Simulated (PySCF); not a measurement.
**SiH2 (SMILES [SiH2]) at 6 levels**

Aim: a comparison of 6 runs (MP2/SBKJC, BCCD(T)/SBKJC, CCSDT(Q)/SBKJC, NEVPT2(6,6)/SBKJC, CISD/SBKJC, CCSD(T)/SBKJC) of SiH2. Input form: a Python script.

Program for the calculation: PySCF 2.14.0.

8 further runs of the same task are left out: 8 set aside as unsound or not needed.

**What is known from experiment.**

Silylene is a bent molecule with a singlet ground state, in which silicon keeps a lone pair of largely s character and binds the two hydrogens mainly through its p orbitals, so that the H–Si–H angle lies close to a right angle. Reference works give this angle as 92.5° [1] and, for the effective r₀ structure, 92.1° [4]; the Si–H bond length is given as 0.1516 nm [1].

The compiled rotational constants of the ground vibrational level are A₀ = 8.096 cm⁻¹, B₀ = 7.021 cm⁻¹ and C₀ = 3.700 cm⁻¹ [4]. Zero-point motion lowers them slightly, by roughly 2% or less, from the constants of the static equilibrium geometry.

The lone pair also governs the lowest singlet excitation, Ã ¹B₁ ← X̃¹A₁, which promotes one of its electrons into the empty out-of-plane p orbital. Laser-induced fluorescence in silane or disilane plasmas uses excitation at 580 nm [5]. This wavelength pumps a single vibronic band, and is neither an absorption maximum nor a vertical excitation energy.

For the energy of forming the molecule from the elements, a reference work gives an enthalpy of 273 ± 2 kJ/mol for the singlet at 298 K [3]. Older compiled values are lower: kinetic work is quoted at 243, 248, 254 ± 5 and 256 ± 5 kJ/mol [1], and another compilation gives 245.2 ± 15 kJ/mol at 298 K [2]. Later work supports a value near 273 kJ/mol, which is therefore the one to set beside a calculation. The comparison requires the singlet state, since the triplet lies well above it. As compiled figures, these values suit a general check of structure and energetics better than a fine test of method.

Sources

[1] a printed reference work, on structures and heats of formation of silylenes
[2] a printed reference work, on heats of formation of free radicals
[3] a printed reference work, on enthalpies of formation of free radicals
[4] a printed reference work, on rotational constants and geometry of small molecules
[5] a printed reference work, on laser-induced fluorescence detection of plasma species

This is context; the session makes no direct comparison.

## 1. The structure to begin with

SiH2: 3 atoms, total charge 0, spin state singlet. As SMILES, `[SiH2]`. The Si1–H3 distance was set to 2.288 Å, away from the relaxed value. At this shape a bond of the SMILES string is far longer than usual.

Bond lengths: Si1–H2 1.525 Å. A long bond or contact: Si1–H3 2.288 Å.

## 2. A single-point energy at MP2/SBKJC (core potential) (run 1)

Contents of run.py:

```python
from pyscf import gto, scf, mp

mol = gto.M(
    atom='Si -0.562246 1.226461 -0.165952; H 0.769254 1.336461 0.570148; H -0.349100 -1.047200 -0.308900',
    verbose=4,
    basis='sbkjc',
    ecp={'Si': 'sbkjc'},
    spin=0,
    max_memory=1860,
)

mf = scf.RHF(mol)
mf.conv_tol = 1e-10
mf.kernel()
if not mf.converged:
    mf = mf.newton().run(mf.mo_coeff, mf.mo_occ)

pt = mp.MP2(mf).run()
e_tot = pt.e_tot
print(f'total energy: {e_tot:.8f} hartree')
```

Started as:

```sh
$ OMP_NUM_THREADS=1 python run.py
```

Standard output:

```text
PySCF version 2.14.0

[INPUT] num. atoms = 3
[INPUT] num. electrons = 6
[INPUT] charge = 0
[INPUT] spin (= nelec alpha-beta = 2S) = 0
[INPUT] symmetry False subgroup None
[INPUT] Mole.unit = angstrom
[INPUT] Symbol           X                Y                Z      unit          X                Y                Z       unit  Magmom
[INPUT]  1 Si    -0.562246000000   1.226461000000  -0.165952000000 AA   -1.062490954632   2.317675392460  -0.313603829824 Bohr   0.0
[INPUT]  2 H      0.769254000000   1.336461000000   0.570148000000 AA    1.453679380226   2.525545266162   1.077423570469 Bohr   0.0
[INPUT]  3 H     -0.349100000000  -1.047200000000  -0.308900000000 AA   -0.659703390086  -1.978921197645  -0.583736399878 Bohr   0.0

[... 44 lines left out ...]
converged SCF energy = -4.73462391531667
[... 1 line left out ...]
******** <class 'pyscf.mp.mp2.RMP2'> ********
nocc = 3, nmo = 12
E(RMP2) = -4.78442839625354  E_corr = -0.0498044809368699
E(SCS-RMP2) = -4.79284496872034  E_corr = -0.0582210534036622
E_corr(same-spin) = -0.00178191198528661
E_corr(oppo-spin) = -0.0480225689515833
total energy: -4.78442840 hartree
```

Run time: 0.56 s. Hardware: 1 thread of Arm Neoverse V2, shared host; peak memory 0.12 GiB.

## 3. The energy at BCCD(T)/SBKJC (core potential) (run 2)

Contents of calc.py:

```python
from pyscf import gto, scf, cc
from pyscf.cc.bccd import bccd_kernel_

mol = gto.M(
    atom='''
Si    -1.062491     2.317675    -0.313604
H      1.453679     2.525545     1.077424
H     -0.659703    -1.978921    -0.583736
''',
    max_memory=1860,
    ecp={'Si': 'sbkjc'},
    basis='sbkjc',
    unit='bohr',
    verbose=4,
)

calc0 = scf.RHF(mol)
calc0.conv_tol = 1e-10
calc0.kernel()
if not calc0.converged:
    calc0 = calc0.newton().run(calc0.mo_coeff, calc0.mo_occ)

mycc = cc.CCSD(calc0).run()
mycc = bccd_kernel_(mycc, diis=True)
e_t = mycc.ccsd_t()
etot = mycc.e_tot + e_t
print(f'total energy: {etot:.8f} hartree')
```

Started as:

```sh
$ OMP_NUM_THREADS=1 python calc.py
```

Standard output:

```text
PySCF version 2.14.0

[INPUT] num. atoms = 3
[INPUT] num. electrons = 6
[INPUT] charge = 0
[INPUT] spin (= nelec alpha-beta = 2S) = 0
[INPUT] symmetry False subgroup None
[INPUT] Mole.unit = bohr
[INPUT] Symbol           X                Y                Z      unit          X                Y                Z       unit  Magmom
[INPUT]  1 Si    -0.562246024008   1.226460792319  -0.165952090053 AA   -1.062491000000   2.317675000000  -0.313604000000 Bohr   0.0
[INPUT]  2 H      0.769253798793   1.336460859153   0.570148227298 AA    1.453679000000   2.525545000000   1.077424000000 Bohr   0.0
[INPUT]  3 H     -0.349099793576  -1.047199895411  -0.308899788394 AA   -0.659703000000  -1.978921000000  -0.583736000000 Bohr   0.0

[... 44 lines left out ...]
converged SCF energy = -4.73462395052098
[... 11 lines left out ...]
Init t2, MP2 energy = -4.78442842678743  E_corr(MP2) -0.0498044762664524
[... 13 lines left out ...]
CCSD converged
[... 23 lines left out ...]
CCSD converged
[... 22 lines left out ...]
CCSD converged
[... 21 lines left out ...]
CCSD converged
[... 3 lines left out ...]
******** <class 'pyscf.cc.ccsd.CCSD'> ********
CC2 = 0
CCSD nocc = 3, nmo = 12
max_cycle = 50
direct = 0
conv_tol = 1e-07
conv_tol_normt = 1e-05
diis_space = 6
diis_start_cycle = 0
diis_start_energy_diff = 1e+09
Init E_corr(CCSD) = -0.0825950245786185
cycle = 1  E_corr(CCSD) = -0.0825954553734155  dE = -4.30794797e-07  norm(t1,t2) = 1.33757e-05
cycle = 2  E_corr(CCSD) = -0.0825953608160812  dE = 9.45573343e-08  norm(t1,t2) = 2.10285e-06
CCSD converged
E(CCSD) = -4.814346865800929  E_corr = -0.08259536081608117
BCC iter:    3  E:      -4.814346865801  dE:   -5.018e-08  |t1|:    1.329e-06
CCSD(T) correction = -0.000709066496231524
total energy: -4.81505593 hartree
```

Wall time 0.78 s (1 thread of Arm Neoverse V2, shared host); peak memory 0.12 GiB.

Runs 3 to 5 aren't shown in full; the table further down has their settings and results.

## 4. A single-point energy at CCSD(T)/SBKJC (core potential) (run 6)

Contents of job.py:

```python
from pyscf import gto, cc

system = gto.Mole()
system.atom = [
    ('Si', (-0.562246, 1.226461, -0.165952)),
    ('H', (0.769254, 1.336461, 0.570148)),
    ('H', (-0.349100, -1.047200, -0.308900)),
]
system.charge = 0
system.verbose = 3
system.max_memory = 1860
system.spin = 0
system.basis = 'sbkjc'
system.ecp = {'Si': 'sbkjc'}
system.build()

mf = system.RHF()
mf.conv_tol = 1e-10
mf.kernel()
if not mf.converged:
    mf = mf.newton().run(mf.mo_coeff, mf.mo_occ)

mycc = cc.CCSD(mf)
mycc.kernel()
e_t = mycc.ccsd_t()
energy = mycc.e_tot + e_t
print('Final energy', energy)
```

Started as:

```sh
$ OMP_NUM_THREADS=1 python job.py
```

Standard output:

```text
converged SCF energy = -4.73462391531667
E(CCSD) = -4.814333603789237  E_corr = -0.07970968847256167
CCSD(T) correction = -0.000733648353334204
Final energy -4.815067252142571
```

Wall time 0.66 s (1 thread of Arm Neoverse V2, shared host); peak memory 0.12 GiB.

## 5. All runs side by side

```
run                               level  frozen core orbitals      active selection  energy (Eh)  dipole moment (D) of the reference  HOMO energy (eV)  LUMO energy (eV)  wall time
  1          MP2/SBKJC (core potential)                     0                     –    -4.784428                                1.73             -8.88             -0.45     0.56 s
  2      BCCD(T)/SBKJC (core potential)                     0                     –    -4.815056                                   –                 –                 –     0.78 s
  3     CCSDT(Q)/SBKJC (core potential)                     0                     –    -4.815356                                1.73             -8.88             -0.45      0.6 s
  4  NEVPT2(6,6)/SBKJC (core potential)                     –  mp2 natural orbitals    -4.812162                                1.73             -8.88             -0.45      1.1 s
  5         CISD/SBKJC (core potential)                     0                     –    -4.809949                                1.73             -8.88             -0.45      0.5 s
  6      CCSD(T)/SBKJC (core potential)                     0                     –    -4.815067                                1.73             -8.88             -0.45     0.66 s
```

## 6. Summary of results

```
                                    quantity        value
                         run 6: total energy  -4.81507 Eh
 run 6: dipole moment (Hartree–Fock density)       1.73 D
  run 6: HOMO energy (Hartree–Fock orbitals)     -8.88 eV
  run 6: LUMO energy (Hartree–Fock orbitals)     -0.45 eV
run 6: HOMO–LUMO gap (Hartree–Fock orbitals)      8.43 eV
                   run 6: correlation energy    -80.4 mEh
                       run 6: (T) correction    -0.73 mEh
                        run 6: T1 diagnostic        0.022
```

All runs together took 4.2 s, the longest 1.1 s.
